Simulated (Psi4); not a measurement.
**PH (SMILES [PH]) at U-r2SCAN/cc-pV(T+d)Z**

Aim: the vertical ionisation energy of PH at U-r2SCAN/cc-pV(T+d)Z, from 2 runs. Input form: a Python script.

The results are computed with Psi4 1.11.

**What is known from experiment.**

The values here are for the free PH radical in the gas phase and its deuterated form PD, all taken from reference works. For the X ³Σ⁻ ground state, an equilibrium P–H bond length of 1.422 Å is tabulated [2]. Rotational analysis of the emission bands of ³¹P²H gives r₀ = 1.429 Å in the same state and 1.461 Å in the excited A ³Π state [3], so the bond lengthens by 0.032 Å on excitation. The r₀ values are effective lengths for the lowest vibrational level and include zero-point motion, which makes them longer than the equilibrium length by roughly 0.01 Å.

The rotational constants B₀, from the electronic emission spectrum, are 8.412 cm⁻¹ (X ³Σ⁻) and 8.025 cm⁻¹ (A ³Π) for ³¹P¹H, and 4.363 and 4.175 cm⁻¹ for the same two states of ³¹P²H [3]. Deuteration nearly halves B₀ because it almost doubles the reduced mass, while the drop from X to A in both isotopologues reflects the longer bond of the excited state. These constants also refer to the lowest vibrational level, and so lie slightly below the equilibrium constants.

The harmonic frequency ωₑ of the ground state is tabulated as 2380 cm⁻¹ [2], but this is an old value, and later measurements give about 2365 cm⁻¹. The electron affinity of the neutral radical is 1.03 eV [1].

Sources

[1] a printed reference work, on molecular dipole moments, polarizabilities and electron affinities
[2] a printed reference work, on ab initio calculations of small molecule properties
[3] a printed reference work, on spectroscopic constants of diatomic molecules

This is context; the session makes no direct comparison.

## (1) The molecule

PH: 2 atoms, total charge 0, spin state triplet. SMILES: `[PH]`. Geometry: relaxed at PBE0-D4/def2-TZVP.

Bond lengths: P1–H2 1.428 Å.

## (2) The energy at U-r2SCAN/cc-pV(T+d)Z

Contents of calc.py:

```python
import psi4

psi4.set_memory('1600 MB')
psi4.set_num_threads(1)
psi4.set_output_file('hp.out', False)

m = psi4.geometry("""
0 3
P      0.00000000     0.00000000    -0.02760890
H      0.00000000     0.00000000     2.67146803
units au
symmetry c1
""")

options = {'basis': 'cc-pV(T+d)Z', 'reference': 'uks', 'puream': True, 'scf_type': 'pk', 'dft_radial_points': 99, 'dft_spherical_points': 590, 'maxiter': 100}
psi4.set_options(options)

result = psi4.energy("r2scan", molecule=m)
print(f'total energy {result:.8f} hartree = {result * 27.211386:.5f} eV')
```

Command:

```sh
$ python calc.py
```

hp.out:

```text
[...]
  Running in c1 symmetry.
[...]
  Nuclear repulsion =    5.557455526100918
[...]
  Multiplicity = 3
[...]
  Nalpha       = 9
  Nbeta        = 7
[...]
    Number of basis functions: 53
[...]
   @UKS iter   1:  -341.83767937544769   -3.08102e-01   4.69169e-03 DIIS/ADIIS
[...]
   @UKS iter   8:  -341.86308611436465   -1.66406e-08   4.61351e-07 DIIS
[...]
   @S^2 Observed:                2.013182843E+00
[...]
    Orbital Energies [Eh]
    ---------------------
    Alpha Occupied:
       1A    -76.807488     2A     -6.498334     3A     -4.646842
       4A     -4.646842     5A     -4.639120     6A     -0.594085
       7A     -0.323615     8A     -0.241332     9A     -0.241332
    Alpha Virtual:
      10A      0.015357    11A      0.167412    12A      0.216434
      13A      0.216434    14A      0.219185    15A      0.219186
      16A      0.272874    17A      0.273204    18A      0.273204
      19A      0.408926    20A      0.548211    21A      0.812066
      22A      0.812066    23A      1.074926    24A      1.163827
      25A      1.163829    26A      1.176006    27A      1.176006
[...]
  @UKS Final Energy:  -341.86308611436465
   => Energetics <=
    Nuclear Repulsion Energy =              5.5574555261009175
    One-Electron Energy =                -483.2490514086241546
    Two-Electron Energy =                 159.3538084418181882
    DFT Exchange-Correlation Energy =     -23.5252986736595986
    Empirical Dispersion Energy =           0.0000000000000000
    VV10 Nonlocal Energy =                  0.0000000000000000
    Total Energy =                       -341.8630861143646484
  UHF NO Occupations:
  HONO-2 :    7  A 1.9940889
  HONO-1 :    8  A 1.0000000
[...]
 Multipole Moments:
 ------------------------------------------------------------------------------------
     Multipole            Electronic (a.u.)      Nuclear  (a.u.)        Total (a.u.)
 ------------------------------------------------------------------------------------
 L = 1.  Multiply by 2.5417464519 to convert [e a0] to [Debye]
 Dipole X            :         -0.0000000            0.0000000           -0.0000000
 Dipole Y            :          0.0000000            0.0000000            0.0000000
 Dipole Z            :         -1.1387967            1.3381952            0.1993986
 Magnitude           :                                                    0.1993986
[...]
```

Standard output:

```text
total energy -341.86308611 hartree = -9302.56840 eV
```

Wall time 6.9 s (1 thread of AMD EPYC 9R45 (Zen 5), shared host); peak memory 0.83 GiB.

## (3) The doublet cation

Contents of calc.py:

```python
import psi4

psi4.set_memory(1600000000)
psi4.set_num_threads(1)
psi4.core.set_output_file('output.dat', False)

geom = psi4.geometry("""
1 2
P      0.00000000     0.00000000    -0.02760890
H      0.00000000     0.00000000     2.67146803
units au
symmetry c1
""")

psi4.set_options({
    'basis': 'cc-pV(T+d)Z',
    'reference': 'uks',
    'puream': True,
    'scf_type': 'pk',
    'dft_radial_points': 99,
    'dft_spherical_points': 590,
    'maxiter': 100,
})

e = psi4.energy('r2scan')
print(f'total energy {e:.8f} hartree = {e * 27.211386:.5f} eV')
```

Command:

```sh
$ python calc.py
```

output.dat:

```text
[...]
  Running in c1 symmetry.
[...]
  Nuclear repulsion =    5.557455526100918
[...]
  Multiplicity = 2
[...]
  Nalpha       = 8
  Nbeta        = 7
[...]
    Number of basis functions: 53
[...]
   @UKS iter   1:  -341.46719695231070    6.23804e-02   3.17383e-03 ADIIS/DIIS
[...]
   @UKS iter   7:  -341.48015043754930   -1.52294e-08   4.85096e-07 DIIS
[...]
   @S^2 Observed:                7.591845755E-01
[...]
    Orbital Energies [Eh]
    ---------------------
    Alpha Occupied:
       1A    -77.205186     2A     -6.887641     3A     -5.041344
       4A     -5.033731     5A     -5.024428     6A     -0.910679
       7A     -0.632115     8A     -0.552984
    Alpha Virtual:
       9A     -0.515796    10A     -0.254852    11A     -0.081680
      12A     -0.072808    13A     -0.068153    14A     -0.064877
      15A     -0.046305    16A      0.043056    17A      0.043617
      18A      0.051044    19A      0.199337    20A      0.276267
      21A      0.539013    22A      0.540780    23A      0.800524
      24A      0.848586    25A      0.850077    26A      0.851981
[...]
  @UKS Final Energy:  -341.48015043754930
   => Energetics <=
    Nuclear Repulsion Energy =              5.5574555261009175
    One-Electron Energy =                -477.3821374066316139
    Two-Electron Energy =                 153.5629268173686910
    DFT Exchange-Correlation Energy =     -23.2183953743872706
    Empirical Dispersion Energy =           0.0000000000000000
    VV10 Nonlocal Energy =                  0.0000000000000000
    Total Energy =                       -341.4801504375492982
  UHF NO Occupations:
  HONO-2 :    6  A 1.9995971
  HONO-1 :    7  A 1.9958047
[...]
 Multipole Moments:
 ------------------------------------------------------------------------------------
     Multipole            Electronic (a.u.)      Nuclear  (a.u.)        Total (a.u.)
 ------------------------------------------------------------------------------------
 L = 1.  Multiply by 2.5417464519 to convert [e a0] to [Debye]
 Dipole X            :         -0.0000000            0.0000000           -0.0000000
 Dipole Y            :         -0.0000000            0.0000000           -0.0000000
 Dipole Z            :         -0.9814630            1.3381952            0.3567322
 Magnitude           :                                                    0.3567322
[...]
```

On the terminal:

```text
total energy -341.48015044 hartree = -9292.14818 eV
```

It took 6.6 s on 1 thread of AMD EPYC 9R45 (Zen 5), shared host; peak memory 0.83 GiB.

## (4) Outcome

At U-r2SCAN/cc-pV(T+d)Z:

| quantity | value |
| --- | --- |
| triplet PH: total energy | -341.86309 Eh |
| triplet PH: dipole moment | 0.51 D |
| triplet PH: HOMO energy (highest over α and β) | -6.57 eV |
| triplet PH: LUMO energy (lowest over α and β) | -3.41 eV |
| triplet PH: ⟨S²⟩ | 2.013 |
| doublet cation: total energy | -341.48015 Eh |
| doublet cation: HOMO energy (highest over α and β) | -15.05 eV |
| doublet cation: LUMO energy (lowest over α and β) | -14.04 eV |
| doublet cation: ⟨S²⟩ | 0.759 |
| vertical ionisation energy (to the doublet cation) | 10.420 eV |

**Reading.** Removing an electron at fixed nuclei costs 10.42 eV (240 kcal/mol).
